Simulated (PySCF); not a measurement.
# AsF3 (arsenic trifluoride) at 6 levels

We compute a comparison of 6 runs (HF/3-21G, HF/cc-pVDZ, HF/def2-SVP, B3LYP/6-31G*, PBE0/def2-SVP, PBE0/pcseg-2) of AsF3 (arsenic trifluoride). The job is set up through a Python script.

The results are computed with PySCF 2.14.0.

**Experimental background.**

Arsenic trifluoride is a pyramidal molecule of C₃ᵥ symmetry. The values below are for the gas and are taken from reference works.

The As–F bond length is given as 1.706 Å [8], as 1.710 Å from electron diffraction and microwave work [7], and, in an older value, as 1.712 ± 0.005 Å [9]. The F–As–F angle is given as 95.8° [5], 95.9°, again from electron diffraction and microwave work [7], and 96.2° [6]. These values span 0.006 Å and 0.4°. A rotational constant of 0.1961011 cm⁻¹ is listed [10]; its size matches B, for rotation about an axis perpendicular to the threefold axis. Arsenic and fluorine each have a single stable isotope, so it refers to one isotopologue.

The vibrational frequencies are 738.5 cm⁻¹ for the symmetric stretch ν₁ (A₁), 336.8 cm⁻¹ for the symmetric bend ν₂ (A₁), 698.8 cm⁻¹ for the degenerate stretch ν₃ (E) and 262.0 cm⁻¹ for the degenerate bend ν₄ (E) [4]. Anharmonicity places observed stretching fundamentals below the harmonic frequencies, here by roughly 1%, which is far more than the last quoted digit.

The electric dipole moment is 2.59 ± 0.05 D [3]. In the ultraviolet photoelectron spectrum the first band, assigned to ionisation from an a₁ orbital, has a vertical energy of 13.00 eV [11].

The enthalpy of formation of the gas from the elements is −187.80 kcal/mol at 298 K and −186.82 kcal/mol at 0 K [2]. An older compilation gives −218.3 kcal/mol at 25 °C [1]; this is about 30 kcal/mol more negative than the usual value, near −188 kcal/mol, and is doubtful. Zero-point energy is greater in the molecule than in the elements from which it forms, so a static reaction energy should be more negative than the 0 K enthalpy, by roughly 2 kcal/mol.

Sources

[1] a printed reference work, on standard heats of formation of inorganic compounds
[2] a printed reference work, on standard thermochemical data for arsenic and barium compounds
[3] a printed reference work, on gas-phase electric dipole moments of inorganic molecules
[4] a printed reference work, on vibrational frequencies of pyramidal inorganic molecules and ions
[5] a printed reference work, on bond angles and electron pair repulsion in molecules
[6] a printed reference work, on shapes of AB3 molecules and bond angles
[7] a printed reference work, on gas-phase structures of small inorganic molecules
[8] a printed reference work, on bond lengths and angles of gas-phase molecules
[9] a printed reference work, on bonding and structure of organoarsenic and organoantimony compounds
[10] a printed reference work, on rotational constants and geometries of four-atomic molecules
[11] a printed reference work, on ultraviolet photoelectron ionization energies of small molecules

The runs below aren't set against these values.

## 1. Starting point

AsF3 has 4 atoms, charge 0, and is taken as a singlet. As SMILES, `F[As](F)F`. The shape comes from GFN2-xTB, which is rough for such elements, and wasn't checked as a minimum.

Bond lengths: F1–As2 1.720 Å, As2–F3 1.720 Å, As2–F4 1.720 Å. Angles: F1–As2–F3 92.9°, F1–As2–F4 92.8°, F3–As2–F4 92.8°.

## 2. Energy and gradient at HF/3-21G (run 1)

Input file job.py:

```python
from pyscf import gto

mol = gto.M(
    atom=[
    ('F', (-0.422490, 0.400770, 1.336680)),
    ('As', (-0.493240, -0.488210, -0.134190)),
    ('F', (1.191490, -0.833320, -0.106760)),
    ('F', (-0.275770, 0.920760, -1.095730)),
],
    charge=0,
    basis='3-21g',
    max_memory=1860,
    verbose=4,
)

calc0 = mol.RHF()
calc0.conv_tol = 1e-10
calc0.kernel()
if not calc0.converged:
    calc0 = calc0.newton().run(calc0.mo_coeff, calc0.mo_occ)

etot = calc0.e_tot
print('E(%s) = %.9f' % ('HF', etot))
grad = calc0.nuc_grad_method().kernel()
calc0.analyze()
```

Run with:

```bash
$ OMP_NUM_THREADS=1 python job.py
```

Log:

```text
PySCF version 2.14.0

[... 73 lines left out ...]
Two-electron Coulomb Energy =         1433.715238538900621
[... 11 lines left out ...]
MO #9   energy= -8.13890228470859  occ= 2
[... 9 lines left out ...]
MO #19  energy= -1.55432181179026  occ= 2
[... 9 lines left out ...]
MO #29  energy= -0.606454197685991 occ= 2
[... 9 lines left out ...]
MO #39  energy= 2.14947155182463   occ= 0
[... 9 lines left out ...]
MO #49  energy= 4.16515222700614   occ= 0
[... 56 lines left out ...]
Dipole moment(X, Y, Z, Debye): -2.71638, -2.68838, -0.73993
```

Wall time 4.5 s (1 thread of Intel Xeon at 2.50GHz (Skylake/Cascade Lake), shared host); peak memory 0.12 GiB.

## 3. Energy and forces at HF/cc-pVDZ (run 2)

Input file run.py:

```python
import pyscf.grad
from pyscf import gto

molecule = gto.Mole()
molecule.atom = '''
F     -0.798390     0.757346     2.525959
As    -0.932089    -0.922583    -0.253582
F      2.251590    -1.574747    -0.201747
F     -0.521130     1.739984    -2.070630
'''
molecule.unit = 'bohr'
molecule.max_memory = 1860
molecule.verbose = 4
molecule.basis = 'cc-pvdz'
molecule.build()

mf = molecule.RHF()
mf.conv_tol = 1e-10
mf.kernel()
if not mf.converged:
    mf = mf.newton().run(mf.mo_coeff, mf.mo_occ)

etot = mf.e_tot
print('Final energy', etot)
grad = mf.Gradients().kernel()
mf.analyze()
```

Run with:

```bash
$ OMP_NUM_THREADS=1 python run.py
```

Log:

```text
PySCF version 2.14.0

[... 75 lines left out ...]
Two-electron Coulomb Energy =         1432.820175680611328
[... 15 lines left out ...]
MO #13  energy= -2.28797367430705  occ= 2
[... 13 lines left out ...]
MO #27  energy= -0.635428875380761 occ= 2
[... 13 lines left out ...]
MO #41  energy= 0.90777076993333   occ= 0
[... 13 lines left out ...]
MO #55  energy= 3.92755876517211   occ= 0
[... 13 lines left out ...]
MO #69  energy= 4.25395233825601   occ= 0
[... 76 lines left out ...]
Dipole moment(X, Y, Z, Debye): -2.45660, -2.43103, -0.66977
```

Run time: 19 s. Hardware: 1 thread of Intel Xeon at 2.50GHz (Skylake/Cascade Lake), shared host; peak memory 0.14 GiB.

## 4. Energy and gradient at HF/def2-SVP (run 3)

Input file calc.py:

```python
from pyscf import gto

system = gto.Mole()
system.atom = '''
F   -0.422490   0.400770   1.336680
As  -0.493240  -0.488210  -0.134190
F    1.191490  -0.833320  -0.106760
F   -0.275770   0.920760  -1.095730
'''
system.max_memory = 1860
system.charge = 0
system.basis = 'def2-svp'
system.verbose = 3
system.build()

mf = system.RHF()
mf.conv_tol = 1e-10
mf.kernel()
if not mf.converged:
    mf = mf.newton().run(mf.mo_coeff, mf.mo_occ)

e_final = mf.e_tot
print('E = %.10f Eh' % e_final)
grad = mf.nuc_grad_method().kernel()
dip = mf.dip_moment()
pop, q = mf.mulliken_pop()
```

Run with:

```bash
$ OMP_NUM_THREADS=1 python calc.py
```

Log:

```text
converged SCF energy = -2532.04966134397
[... 8 lines left out ...]
Dipole moment(X, Y, Z, Debye): -2.43091, -2.40560, -0.66279
[... 79 lines left out ...]
charge of    3F =     -0.50264
```

It took 13 s on 1 thread of Intel Xeon at 2.50GHz (Skylake/Cascade Lake), shared host; peak memory 0.14 GiB.

Runs 4 to 5 aren't shown in full; the table further down has their settings and results.

## 5. Energy and gradient at PBE0/pcseg-2 (run 6)

Input file calc.py:

```python
from pyscf import gto, dft

system = gto.M(
    atom='''
F     -0.798390     0.757346     2.525959
As    -0.932089    -0.922583    -0.253582
F      2.251590    -1.574747    -0.201747
F     -0.521130     1.739984    -2.070630
''',
    verbose=3,
    spin=0,
    basis='pcseg-2',
    unit='bohr',
    max_memory=1860,
)

ks = dft.RKS(system)
ks.xc = 'pbe0'
ks.grids.level = 5
ks.conv_tol = 1e-10
ks.kernel()
if not ks.converged:
    ks = ks.newton().run(ks.mo_coeff, ks.mo_occ)

etot = ks.e_tot
print('E = %.10f Eh' % etot)
grad = ks.nuc_grad_method().kernel()
ks.analyze()
```

Run with:

```bash
$ OMP_NUM_THREADS=1 python calc.py
```

Log:

```text
converged SCF energy = -2535.10419012985
[... 26 lines left out ...]
MO #18  energy= -1.26311718013086  occ= 2
[... 22 lines left out ...]
MO #41  energy= 0.337369887816939  occ= 0
[... 22 lines left out ...]
MO #64  energy= 1.31204369281286   occ= 0
[... 22 lines left out ...]
MO #87  energy= 2.94746551843758   occ= 0
[... 22 lines left out ...]
MO #110 energy= 4.51155733173337   occ= 0
[... 22 lines left out ...]
MO #133 energy= 8.13367232437463   occ= 0
[... 5 lines left out ...]
Dipole moment(X, Y, Z, Debye): -2.01718, -1.99600, -0.55037
```

Run time: 3.4 min. Hardware: 1 thread of Intel Xeon at 2.50GHz (Skylake/Cascade Lake), shared host; peak memory 1.4 GiB.

## 6. Overview of the runs

| run | level | integration grid | energy (Eh) | dipole moment (D) | HOMO energy (eV) | LUMO energy (eV) | wall time |
| --- | --- | --- | --- | --- | --- | --- | --- |
| 1 | HF/3-21G | – | -2520.227349 | 3.89 | -12.99 | 3.13 | 4.5 s |
| 2 | HF/cc-pVDZ | – | -2532.553118 | 3.52 | -13.45 | 2.55 | 19 s |
| 3 | HF/def2-SVP | – | -2532.049661 | 3.48 | -13.54 | 2.51 | 13 s |
| 4 | B3LYP/6-31G* (spherical functions) | 5 | -2535.204674 | 2.63 | -9.46 | -1.07 | 48 s |
| 5 | PBE0/def2-SVP | 5 | -2534.401538 | 2.86 | -9.90 | -0.94 | 41 s |
| 6 | PBE0/pcseg-2 | 5 | -2535.104190 | 2.89 | -10.14 | -1.32 | 3.4 min |

## 7. Results

| quantity | value |
| --- | --- |
| run 6: total energy | -2535.10419 Eh |
| run 6: dipole moment | 2.89 D |
| run 6: HOMO energy | -10.14 eV |
| run 6: LUMO energy | -1.32 eV |
| run 6: HOMO–LUMO gap | 8.82 eV |
| run 6: largest force on an atom | 1.090 eV/Å |

In words: The dipole moment (its size) runs from 2.63 D (B3LYP/6-31G*) to 3.89 D (HF/3-21G). The two ends differ in method and basis. The HOMO–LUMO gap runs from 8.40 eV (B3LYP/6-31G*) to 16.12 eV (HF/3-21G). Totals of different functionals can't be ranked against each other. All runs together took 5.4 min, the longest 3.4 min.
